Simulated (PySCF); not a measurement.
**FLi (SMILES [Li][F]): MP2/STO-3G**

What is the energy change on altering one bond length of FLi at MP2/STO-3G? Input form: a Python script.

The calculation is run with PySCF 2.14.0.

**Experimental background.**

These values describe the gas-phase molecule, not the rock-salt crystal, and are taken from reference works.

Molecular spectroscopy gives a harmonic wavenumber ωe of 910.3 cm⁻¹ and a rotational constant Be of 1.345 cm⁻¹ for the X ¹Σ⁺ ground state [9]. Both fit the common isotopologue ⁷Li¹⁹F; with ⁶Li the first would be about 6% higher and the second about 12% higher. The counterpart of ωe is a computed harmonic wavenumber, not an anharmonic fundamental.

For the structure, one compilation gives an equilibrium distance of 1.56 Å [7] and another a bond length of 1.564 Å [8]. The second figure also follows from Be with the masses of ⁷Li and ¹⁹F.

The electric dipole moment is given as 6.3 D [2], 6.33 D [3] and 21.11 × 10⁻³⁰ C m [1]. The last two are the same value in different units, to within rounding.

In thermochemistry, the bond energy is put at 135.8 kcal/mol [4], 138 kcal/mol [6] and 573 kJ/mol [5], the last falling between the other two. These energies refer to separation into neutral atoms, although the molecule is strongly ionic near its equilibrium distance. Their spread of about 2 kcal/mol makes them a coarse test of a calculation.

For the gas-phase reaction Li + HF → LiF + H, the energy change is −0.95 kcal/mol with zero-point energy included and +3.50 kcal/mol without it [10]. The sign changes because the stiff vibration of HF holds much more zero-point energy than that of LiF. A difference of bare electronic energies therefore belongs beside the positive value.

Sources

[1] a printed reference work, on ionic bonding in gas-phase alkali halide molecules
[2] a printed reference work, on supercell quantum mechanical methods for crystal defects
[3] a printed reference work, on bond lengths and dipole moments of small molecules
[4] a printed reference work, on bonding in heteronuclear diatomic molecules
[5] a printed reference work, on melting points, boiling points and bond dissociation energies
[6] a printed reference work, on polar covalence and bond energies of gaseous halides
[7] a printed reference work, on thermodynamic properties and molecular dipole moments tables
[8] a printed reference work, on calculated and experimental geometries of small molecules
[9] a printed reference work, on spectroscopic constants of diatomic molecules
[10] a printed reference work, on ab initio potential surface of lithium-hydrogen fluoride reaction

The runs below aren't set against these values.

**1. The molecule**

FLi: 2 atoms, total charge 0, spin state singlet. SMILES: `[Li][F]`. The shape is that of a PBE0-D4/def2-TZVP optimisation.

Bond lengths: Li1–F2 1.560 Å.

**2. The energy at MP2/STO-3G**

calc.py

```python
# [Li][F]
from pyscf import gto, scf, mp

system = gto.M(
    atom='''
Li      -0.664430       0.218370      -0.344950
F        0.664430      -0.218370       0.344950
''',
    spin=0,
    max_memory=1860,
    basis='sto-3g',
    charge=0,
    verbose=3,
)

mf = scf.RHF(system)
mf.conv_tol = 1e-10
mf.kernel()
if not mf.converged:
    mf = mf.newton().run(mf.mo_coeff, mf.mo_occ)

pt = mp.MP2(mf, frozen=1).run()
e_final = pt.e_tot
print('E(%s) = %.9f' % ('MP2', e_final))
```

Started as:

```console
$ OMP_NUM_THREADS=1 python calc.py
```

The program printed:

```text
converged SCF energy = -105.362958810698
E(RMP2) = -105.422461519609  E_corr = -0.0595027089107743
E(SCS-RMP2) = -105.420224849488  E_corr = -0.0572660387896609
E(MP2) = -105.422461520
```

Run time: 0.89 s. Hardware: 1 thread of Intel Xeon Platinum 8259CL at 2.50GHz (Skylake/Cascade Lake), shared host; peak memory 0.12 GiB.

**3. The distorted shape at the same level**

job.py

```python
from pyscf import gto, mp

mol = gto.M(
    atom='''
Li      -1.727512       0.567760      -0.896867
F        0.664430      -0.218370       0.344950
''',
    charge=0,
    verbose=4,
    max_memory=1860,
    basis='sto-3g',
)

myscf = mol.RHF()
myscf.conv_tol = 1e-10
myscf.kernel()
if not myscf.converged:
    myscf = myscf.newton().run(myscf.mo_coeff, myscf.mo_occ)

pt = mp.MP2(myscf, frozen=1).run()
e_tot = pt.e_tot
print('E = %.10f Eh' % e_tot)
```

Started as:

```console
$ OMP_NUM_THREADS=1 python job.py
```

The program printed:

```text
PySCF version 2.14.0

[INPUT] num. atoms = 2
[INPUT] num. electrons = 12
[INPUT] charge = 0
[INPUT] spin (= nelec alpha-beta = 2S) = 0
[INPUT] symmetry False subgroup None
[INPUT] Mole.unit = angstrom
[INPUT] Symbol           X                Y                Z      unit          X                Y                Z       unit  Magmom
[INPUT]  1 Li    -1.727512000000   0.567760000000  -0.896867000000 AA   -3.264524556900   1.072910904483  -1.694833000160 Bohr   0.0
[INPUT]  2 F      0.664430000000  -0.218370000000   0.344950000000 AA    1.255590728945  -0.412659493821   0.651861026669 Bohr   0.0

nuclear repulsion = 5.08932935660702
number of shells = 6
number of NR pGTOs = 30
number of NR cGTOs = 10
basis = sto-3g
ecp = {}

******** <class 'pyscf.scf.hf.RHF'> ********
method = RHF
initial guess = minao
damping factor = 0
level_shift factor = 0
DIIS = <class 'pyscf.scf.diis.CDIIS'>
diis_start_cycle = 1
diis_space = 8
diis_damp = 0
SCF conv_tol = 1e-10
SCF conv_tol_grad = None
SCF max_cycles = 50
direct_scf = True
direct_scf_tol = 1e-13
Set gradient conv threshold to 1e-05
Initial guess from minao.
init E= -104.786424946586
  HOMO = -0.52459233292512  LUMO = -0.0622528714278572  gap/eV = 12.58090
cycle= 1 E= -105.000903969661  delta_E= -0.214  |g|= 0.256  |ddm|= 1.27

WARN: HOMO 0.0717469359685285 == LUMO 0.0717469359685289

cycle= 2 E= -98.9625473092207  delta_E= 6.04  |g|= 3.49  |ddm|= 4.33
  HOMO = -0.0123625247075457  LUMO = 0.0119573171831941  gap/eV = 0.66178
cycle= 3 E= -105.151390379678  delta_E= -6.19  |g|= 0.156  |ddm|=  3.8
  HOMO = -0.132399761537146  LUMO = 0.0315446107537354  gap/eV = 4.46115
cycle= 4 E= -105.171869643375  delta_E= -0.0205  |g|= 0.0691  |ddm|= 0.283
  HOMO = -0.205935167852797  LUMO = 0.0549752374508586  gap/eV = 7.09973
cycle= 5 E= -105.184389488142  delta_E= -0.0125  |g|= 0.0199  |ddm|= 0.402
  HOMO = -0.174343848870406  LUMO = 0.052199154488616  gap/eV = 6.16455
cycle= 6 E= -105.185084257689  delta_E= -0.000695  |g|= 0.016  |ddm|= 0.163
  HOMO = -0.181969638931731  LUMO = 0.0523752536958964  gap/eV = 6.37685
cycle= 7 E= -105.185294873684  delta_E= -0.000211  |g|= 0.00363  |ddm|= 0.048
  HOMO = -0.185143814884166  LUMO = 0.0531596335401074  gap/eV = 6.48457
cycle= 8 E= -105.185308008551  delta_E= -1.31e-05  |g|= 0.00182  |ddm|= 0.0198
  HOMO = -0.185543074419678  LUMO = 0.0530507887231431  gap/eV = 6.49247
cycle= 9 E= -105.18531157062  delta_E= -3.56e-06  |g|= 0.000143  |ddm|= 0.00684
  HOMO = -0.185588660753681  LUMO = 0.0530747041835629  gap/eV = 6.49436
cycle= 10 E= -105.185311594157  delta_E= -2.35e-08  |g|= 2.26e-05  |ddm|= 0.000555
  HOMO = -0.185589255791592  LUMO = 0.0530753106487589  gap/eV = 6.49439
cycle= 11 E= -105.185311594979  delta_E= -8.22e-10  |g|= 6.5e-06  |ddm|= 0.000125
  HOMO = -0.185588350886489  LUMO = 0.0530746449913532  gap/eV = 6.49435
cycle= 12 E= -105.185311595058  delta_E= -7.91e-11  |g|= 1.31e-06  |ddm|= 4.11e-05
  HOMO = -0.185587684663921  LUMO = 0.0530746271105501  gap/eV = 6.49433
Extra cycle  E= -105.185311595059  delta_E= -1.26e-12  |g|= 9.12e-07  |ddm|= 6.2e-06
converged SCF energy = -105.185311595059

******** <class 'pyscf.mp.mp2.RMP2'> ********
nocc = 5, nmo = 9
frozen orbitals 1
E(RMP2) = -105.255797518108  E_corr = -0.0704859230488978
E(SCS-RMP2) = -105.26739665518  E_corr = -0.0820850601209636
E_corr(same-spin) = -0.00288236254351587
E_corr(oppo-spin) = -0.0676035605053819
E = -105.2557975181 Eh
```

Run time: 0.93 s. Hardware: 1 thread of Intel Xeon Platinum 8259CL at 2.50GHz (Skylake/Cascade Lake), shared host; peak memory 0.12 GiB.

**4. Results**

At MP2/STO-3G, 1 core orbital frozen:

| quantity | value |
| --- | --- |
| first shape: total energy | -105.42246 Eh |
| first shape: dipole moment (Hartree–Fock density) | 3.59 D |
| first shape: HOMO energy (Hartree–Fock orbitals) | -9.22 eV |
| first shape: LUMO energy (Hartree–Fock orbitals) | 2.20 eV |
| first shape: HOMO–LUMO gap (Hartree–Fock orbitals) | 11.42 eV |
| first shape: correlation energy (1 core orbital frozen) | -59.5 mEh |
| distorted shape: total energy | -105.25580 Eh |
| distorted shape: dipole moment (Hartree–Fock density) | 5.74 D |
| distorted shape: HOMO energy (Hartree–Fock orbitals) | -5.05 eV |
| distorted shape: LUMO energy (Hartree–Fock orbitals) | 1.44 eV |
| distorted shape: HOMO–LUMO gap (Hartree–Fock orbitals) | 6.49 eV |
| distorted shape: correlation energy (1 core orbital frozen) | -70.5 mEh |
| energy change with the Li1–F2 bond stretched from 1.560 to 2.807 Å | 4.535 eV |

**Reading.** One bond (distorted shape) is far stretched, which a spin-restricted single reference describes badly; perturbation theory on it can break down and give far too much correlation. With the Li1–F2 bond stretched from 1.560 to 2.807 Å the energy rises by 4.54 eV (105 kcal/mol). The first shape isn't relaxed at this level, so the change isn't measured from a minimum. A restricted reference can't describe the breaking bond well at this length.
